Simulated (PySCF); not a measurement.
# AsF3 (arsenic trifluoride): r2SCAN/cc-pVDZ

Aim: the vertical singlet–triplet gap of AsF3 (arsenic trifluoride) at r2SCAN/cc-pVDZ, from 2 runs. The job is set up through a Python script.

Program for the calculation: PySCF 2.14.0.

2 further runs of the same task are left out: 2 set aside as unsound or not needed. Runs told in other sessions of the task aren't counted.

**Experimental background.**

Arsenic trifluoride is a pyramidal molecule of C₃ᵥ symmetry. The values below are for the gas and are taken from reference works.

The As–F bond length is given as 1.706 Å [8], as 1.710 Å from electron diffraction and microwave work [7], and, in an older value, as 1.712 ± 0.005 Å [9]. The F–As–F angle is given as 95.8° [5], 95.9°, again from electron diffraction and microwave work [7], and 96.2° [6]. These values span 0.006 Å and 0.4°. A rotational constant of 0.1961011 cm⁻¹ is listed [10]; its size matches B, for rotation about an axis perpendicular to the threefold axis. Arsenic and fluorine each have a single stable isotope, so it refers to one isotopologue.

The vibrational frequencies are 738.5 cm⁻¹ for the symmetric stretch ν₁ (A₁), 336.8 cm⁻¹ for the symmetric bend ν₂ (A₁), 698.8 cm⁻¹ for the degenerate stretch ν₃ (E) and 262.0 cm⁻¹ for the degenerate bend ν₄ (E) [4]. Anharmonicity places observed stretching fundamentals below the harmonic frequencies, here by roughly 1%, which is far more than the last quoted digit.

The electric dipole moment is 2.59 ± 0.05 D [3]. In the ultraviolet photoelectron spectrum the first band, assigned to ionisation from an a₁ orbital, has a vertical energy of 13.00 eV [11].

The enthalpy of formation of the gas from the elements is −187.80 kcal/mol at 298 K and −186.82 kcal/mol at 0 K [2]. An older compilation gives −218.3 kcal/mol at 25 °C [1]; this is about 30 kcal/mol more negative than the usual value, near −188 kcal/mol, and is doubtful. Zero-point energy is greater in the molecule than in the elements from which it forms, so a static reaction energy should be more negative than the 0 K enthalpy, by roughly 2 kcal/mol.

Sources

[1] a printed reference work, on standard heats of formation of inorganic compounds
[2] a printed reference work, on standard thermochemical data for arsenic and barium compounds
[3] a printed reference work, on gas-phase electric dipole moments of inorganic molecules
[4] a printed reference work, on vibrational frequencies of pyramidal inorganic molecules and ions
[5] a printed reference work, on bond angles and electron pair repulsion in molecules
[6] a printed reference work, on shapes of AB3 molecules and bond angles
[7] a printed reference work, on gas-phase structures of small inorganic molecules
[8] a printed reference work, on bond lengths and angles of gas-phase molecules
[9] a printed reference work, on bonding and structure of organoarsenic and organoantimony compounds
[10] a printed reference work, on rotational constants and geometries of four-atomic molecules
[11] a printed reference work, on ultraviolet photoelectron ionization energies of small molecules

This is context; the session makes no direct comparison.

### Step 1. The system as given

AsF3: 4 atoms, total charge 0, spin state singlet. As SMILES, `F[As](F)F`. The shape comes from GFN2-xTB, which is rough for such elements, and wasn't checked as a minimum.

Bond lengths: F1–As2 1.720 Å, As2–F3 1.720 Å, As2–F4 1.720 Å. Angles: F1–As2–F3 92.9°, F1–As2–F4 92.8°, F3–As2–F4 92.8°.

### Step 2. A single-point energy at r2SCAN/cc-pVDZ

The input, run.py:

```python
from pyscf import gto, dft

mol = gto.Mole()
mol.atom = [
    ('F', (-0.422490, 0.400770, 1.336680)),
    ('As', (-0.493240, -0.488210, -0.134190)),
    ('F', (1.191490, -0.833320, -0.106760)),
    ('F', (-0.275770, 0.920760, -1.095730)),
]
mol.charge = 0
mol.basis = 'cc-pvdz'
mol.verbose = 4
mol.max_memory = 1860
mol.build()

mf = dft.RKS(mol, xc='r2scan')
mf.grids.level = 5
mf.conv_tol = 1e-10
mf.kernel()
if not mf.converged:
    mf = mf.newton().run(mf.mo_coeff, mf.mo_occ)

e_final = mf.e_tot
print('Final energy', e_final)
```

Started as:

```sh
$ OMP_NUM_THREADS=1 python run.py
```

Standard output:

```text
PySCF version 2.14.0

[INPUT] num. atoms = 4
[INPUT] num. electrons = 60
[INPUT] charge = 0
[INPUT] spin (= nelec alpha-beta = 2S) = 0
[INPUT] symmetry False subgroup None
[INPUT] Mole.unit = angstrom
[INPUT] Symbol           X                Y                Z      unit          X                Y                Z       unit  Magmom
[INPUT]  1 F     -0.422490000000   0.400770000000   1.336680000000 AA   -0.798390390367   0.757345538942   2.525959116184 Bohr   0.0
[INPUT]  2 As    -0.493240000000  -0.488210000000  -0.134190000000 AA   -0.932088513680  -0.922583191274  -0.253582348655 Bohr   0.0
[INPUT]  3 F      1.191490000000  -0.833320000000  -0.106760000000 AA    2.251589780158  -1.574746574123  -0.201747161059 Bohr   0.0
[INPUT]  4 F     -0.275770000000   0.920760000000  -1.095730000000 AA   -0.521129773371   1.739984226455  -2.070629606470 Bohr   0.0

[... 61 lines left out ...]
converged SCF energy = -2535.31876222487
Final energy -2535.3187622248734
```

Run time: 17 s. Hardware: 1 thread of Arm Neoverse V2, shared host; peak memory 0.37 GiB.

### Step 3. The triplet at the same level

The input, input.py:

```python
from pyscf import gto, dft

mol = gto.M(
    atom='''
F     -0.422490     0.400770     1.336680
As    -0.493240    -0.488210    -0.134190
F      1.191490    -0.833320    -0.106760
F     -0.275770     0.920760    -1.095730
''',
    basis='cc-pvdz',
    verbose=3,
    spin=2,
    max_memory=1860,
)

mf = dft.UKS(mol, xc='r2scan')
mf.conv_tol = 1e-10
mf.grids.level = 5
mf.kernel()
if not mf.converged:
    mf = mf.newton().run(mf.mo_coeff, mf.mo_occ)

etot = mf.e_tot
print('E = %.10f Eh' % etot)
```

Started as:

```sh
$ OMP_NUM_THREADS=1 python input.py
```

Standard output:

```text
WARN: HOMO -0.070317296167138 >= LUMO -0.354747625806613

WARN: HOMO -0.115240940237877 >= LUMO -0.226130930660664

WARN: HOMO -0.0958846187221738 >= LUMO -0.282487976421757

WARN: HOMO -0.107737159450981 >= LUMO -0.286671862147661

WARN: HOMO -0.10898536087207 >= LUMO -0.286780835081786

WARN: HOMO -0.105106331513641 >= LUMO -0.283296438097254

WARN: HOMO -0.104709115932368 >= LUMO -0.282699969163887

WARN: HOMO -0.105050686493945 >= LUMO -0.282463167533864

WARN: HOMO -0.105046112260466 >= LUMO -0.282418305130586

WARN: HOMO -0.10506775434607 >= LUMO -0.28245085981064

WARN: HOMO -0.105028847889173 >= LUMO -0.282426324625883

WARN: HOMO -0.105072451967339 >= LUMO -0.282457957436771

WARN: HOMO -0.105079327171678 >= LUMO -0.282458712369615

WARN: HOMO -0.105067298686357 >= LUMO -0.28244752459905

WARN: HOMO -0.105061654683661 >= LUMO -0.282443296087823

WARN: HOMO -0.105063015455745 >= LUMO -0.282443966189516

WARN: HOMO -0.105063382807987 >= LUMO -0.282444422442675

WARN: HOMO -0.105063498502134 >= LUMO -0.282444619128523

WARN: HOMO -0.105063237185171 >= LUMO -0.282444321144861

converged SCF energy = -2535.09849582285  <S^2> = 2.0053877  2S+1 = 3.0035897
E = -2535.0984958229 Eh
```

Run time: 55 s. Hardware: 1 thread of Arm Neoverse V2, shared host; peak memory 0.41 GiB.

### Step 4. Outcome

At r2SCAN/cc-pVDZ:

| quantity | value |
| --- | --- |
| singlet: total energy | -2535.31876 Eh |
| singlet: dipole moment | 2.71 D |
| singlet: HOMO energy | -8.69 eV |
| singlet: LUMO energy | -1.58 eV |
| singlet: HOMO–LUMO gap | 7.11 eV |
| triplet: total energy | -2535.09850 Eh |
| triplet: dipole moment | 2.32 D |
| triplet: HOMO energy (highest over α and β) | -2.86 eV |
| triplet: ⟨S²⟩ | 2.005 |
| vertical energy of the triplet above the singlet | 5.994 eV |

In words: At this shape the triplet lies 5.99 eV (578 kJ/mol) above the singlet. Mulliken charges (triplet) run from -0.29 on F3 to +0.82 on As2; they depend strongly on the basis.
